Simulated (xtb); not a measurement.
**CuF (fluorocopper): levels of theory compared**

Aim: a comparison of 3 runs (GFN0-xTB, GFN1-xTB, GFN2-xTB) of CuF (fluorocopper). 

Program for the calculation: xtb 6.7.1 later snapshot.

4 further runs of the same task are left out: 4 set aside as unsound or not needed.

**What is known from experiment.**

The values describe the isolated diatomic molecule, in its X ¹Σ⁺ ground state, and all come from reference works.

The equilibrium bond length is given as 1.745 Å [2] and 1.743 Å [3], both from spectroscopy. A third compilation has 1.749 Å [4], an old value that later measurements have replaced with one near 1.745 Å. The first two are equilibrium distances, so they can be set directly beside the minimum of a computed potential curve, to within a few thousandths of an ångström.

The harmonic stretching frequency is 621.55 cm⁻¹ in one compilation [2] and 622.65 cm⁻¹ for ⁶³Cu¹⁹F in another [3]. Both compare with a computed harmonic frequency, without an anharmonic correction; agreement closer than one or two cm⁻¹ carries no weight.

The bond energy is the least settled quantity. One source gives an experimental value of 103 kcal/mol [5], another 88 ± 10 kcal/mol [4]. The lower figure is old, and later measurements are higher, so 103 kcal/mol is the better reference, though only for a coarse check.

The first ionization energy is 10.15 ± 0.02 eV, from work of 1980 [1]. It is best compared with the difference in total energy between the cation and the neutral molecule, not with an orbital energy.

Sources

[1] a printed reference work, on gas-phase ionization energies and ion formation enthalpies
[2] a printed reference work, on spectroscopic constants of ground-state diatomic molecules
[3] a printed reference work, on spectroscopic constants of diatomic molecules
[4] a printed reference work, on bonding in diatomic transition metal molecules
[5] a printed reference work, on polar covalence and bond energies of gaseous halides

This is context; the session makes no direct comparison.

**1. The system as given**

CuF: 2 atoms, total charge 0, spin state singlet. SMILES: `[F][Cu]`. The F1–Cu2 distance was set to 2.574 Å, away from the relaxed value.

Bond lengths: F1–Cu2 2.574 Å.

**2. Energy and forces at GFN0-xTB (run 1)**

Input file struc.tmol:

```
$coord
      2.760617747516     -0.988589435111      1.386110332961  f
     -1.380312653210      0.494295662418     -0.693057056207  cu
$end
```

Launch:

```sh
$ xtb struc.tmol --gfn 0 --grad > xtb.out 2> xtb.err
```

The log of the run:

```text
* xtb version 6.7.1
[...]
          :  # basis functions                  14          :
[...]
          :  # electrons                        18          :
[...]
 Zeroth order Hamiltonian       ...        0 min,  0.000 sec ( 28.598%)
[...]
         ::                     SUMMARY                     ::
         :::::::::::::::::::::::::::::::::::::::::::::::::::::
         :: total energy              -8.428069481972 Eh    ::
         :: gradient norm              0.000326067350 Eh/a0 ::
         :: HOMO-LUMO gap              2.948425302787 eV    ::
         ::.................................................::
         :: H0 energy                 -8.342971477681 Eh    ::
         :: repulsion energy           0.000001445961 Eh    ::
         :: electrostat energy        -0.084937887154 Eh    ::
         :: -> Gsolv                   0.000000000000 Eh    ::
         ::    -> Gsasa                0.000000000000 Eh    ::
         ::    -> Gshift               0.000000000000 Eh    ::
         :: dispersion energy         -0.000161563098 Eh    ::
         :: short-range corr.          0.000000000000 Eh    ::
         :: add. restraining           0.000000000000 Eh    ::
         :: total charge               0.000000000000 e     ::
         :::::::::::::::::::::::::::::::::::::::::::::::::::::
[...]
         9        2.0000           -0.4142610             -11.2726 (HOMO)
        10                         -0.3059083              -8.3242 (LUMO)
[...]
          | TOTAL ENERGY               -8.428069481972 Eh   |
          | GRADIENT NORM               0.000326067350 Eh/α |
          | HOMO-LUMO GAP               2.948425302787 eV   |
           -------------------------------------------------
[...]
```

Standard error:

```text
normal termination of xtb
```

It took 0.013 s on 1 thread of Arm Neoverse V2, shared host.

**3. Energy and gradient at GFN1-xTB (run 2)**

Input file .CHRG:

```
0
```

Input file .UHF:

```
0
```

Input file mol.coord:

```
$coord
      2.760617747516     -0.988589435111      1.386110332961  f
     -1.380312653210      0.494295662418     -0.693057056207  cu
$end
```

Launch:

```sh
$ xtb mol.coord --gfn 1 --grad | tee mol.out
```

The log of the run:

```text
* xtb version 6.7.1
[...]
          :  # basis functions                  14          :
[...]
          :  # electrons                        18          :
[...]
          :  Hamiltonian                  GFN1-xTB          :
[...]
          :  net charge                          0          :
          :  unpaired electrons                  0          :
[...]
   *** convergence criteria satisfied after 9 iterations ***
[...]
         ::                     SUMMARY                     ::
         :::::::::::::::::::::::::::::::::::::::::::::::::::::
         :: total energy              -9.544333139008 Eh    ::
         :: gradient norm              0.079668129990 Eh/a0 ::
         :: HOMO-LUMO gap              1.366750844787 eV    ::
         ::.................................................::
         :: SCC energy                -9.544140627228 Eh    ::
         :: -> electrostatic           0.081493275441 Eh    ::
         :: repulsion energy           0.000000343004 Eh    ::
         :: dispersion energy         -0.000192854783 Eh    ::
         :: halogen bond corr.         0.000000000000 Eh    ::
         :: add. restraining           0.000000000000 Eh    ::
         :: total charge               0.000000000007 e     ::
         :::::::::::::::::::::::::::::::::::::::::::::::::::::
[...]
         9        2.0000           -0.4085420             -11.1170 (HOMO)
        10                         -0.3583148              -9.7502 (LUMO)
[...]
          | TOTAL ENERGY               -9.544333139008 Eh   |
          | GRADIENT NORM               0.079668129990 Eh/α |
          | HOMO-LUMO GAP               1.366750844787 eV   |
           -------------------------------------------------
[...]
```

Standard error:

```text
normal termination of xtb
```

Run time: 0.014 s. Hardware: 1 thread of Arm Neoverse V2, shared host.

**4. Energy and gradient at GFN2-xTB (run 3)**

Input file detailed.inp:

```
$chrg 0
$spin 0
$end
```

Input file coord:

```
$coord angs
     1.4608560    -0.5231390     0.7334980  F
    -0.7304300     0.2615700    -0.3667500  Cu
$end
```

Launch:

```sh
$ xtb coord --gfn 2 --input detailed.inp --grad --json > coord.out
```

The log of the run:

```text
* xtb version 6.7.1
[...]
          :  # basis functions                  14          :
[...]
          :  # electrons                        18          :
[...]
          :  Hamiltonian                  GFN2-xTB          :
[...]
          :  net charge                          0          :
          :  unpaired electrons                  0          :
[...]
   *** convergence criteria satisfied after 10 iterations ***
[...]
         ::                     SUMMARY                     ::
         :::::::::::::::::::::::::::::::::::::::::::::::::::::
         :: total energy              -8.554577706954 Eh    ::
         :: gradient norm              0.082845611633 Eh/a0 ::
         :: HOMO-LUMO gap              2.740691710049 eV    ::
         ::.................................................::
         :: SCC energy                -8.554578516239 Eh    ::
         :: -> isotropic ES            0.072360522491 Eh    ::
         :: -> anisotropic ES          0.006241755958 Eh    ::
         :: -> anisotropic XC         -0.011788159115 Eh    ::
         :: -> dispersion             -0.000463132899 Eh    ::
         :: repulsion energy           0.000000809285 Eh    ::
         :: add. restraining           0.000000000000 Eh    ::
         :: total charge              -0.000000000000 e     ::
         :::::::::::::::::::::::::::::::::::::::::::::::::::::
[...]
         9        2.0000           -0.3470737              -9.4444 (HOMO)
        10                         -0.2463551              -6.7037 (LUMO)
[...]
          | TOTAL ENERGY               -8.554577706954 Eh   |
          | GRADIENT NORM               0.082845611633 Eh/α |
          | HOMO-LUMO GAP               2.740691710049 eV   |
           -------------------------------------------------
[...]
```

Standard error:

```text
normal termination of xtb
```

Run time: 0.017 s. Hardware: 1 thread of Arm Neoverse V2, shared host.

**5. Overview of the runs**

```csv
run,level,energy (Eh),dipole moment (D),HOMO energy (eV),LUMO energy (eV),wall time
1,GFN0-xTB,-8.428069,11.93,-11.27,-8.32,0.013 s
2,GFN1-xTB,-9.544333,8.45,-11.12,-9.75,0.014 s
3,GFN2-xTB,-8.554578,8.70,-9.44,-6.70,0.017 s
```

**6. Outcome**

| quantity | value |
| --- | --- |
| run 3: total energy | -8.55458 Eh |
| run 3: dipole moment | 8.70 D |
| run 3: HOMO energy | -9.44 eV |
| run 3: LUMO energy | -6.70 eV |
| run 3: HOMO–LUMO gap | 2.74 eV |
| run 3: dispersion energy | -1.22 kJ/mol |
| run 3: largest force on an atom | 3.012 eV/Å |
| run 3: mean polarisability (D4 model) | 54.8 bohr³ |

What this shows: The dipole moment (its size) runs from 8.45 D (GFN1-xTB) to 11.93 D (GFN0-xTB). The HOMO–LUMO gap runs from 1.37 eV (GFN1-xTB) to 2.95 eV (GFN0-xTB). Force-field and semi-empirical energies have zeros of their own, so their totals don't compare. All runs together took 0.044 s, the longest 0.017 s.
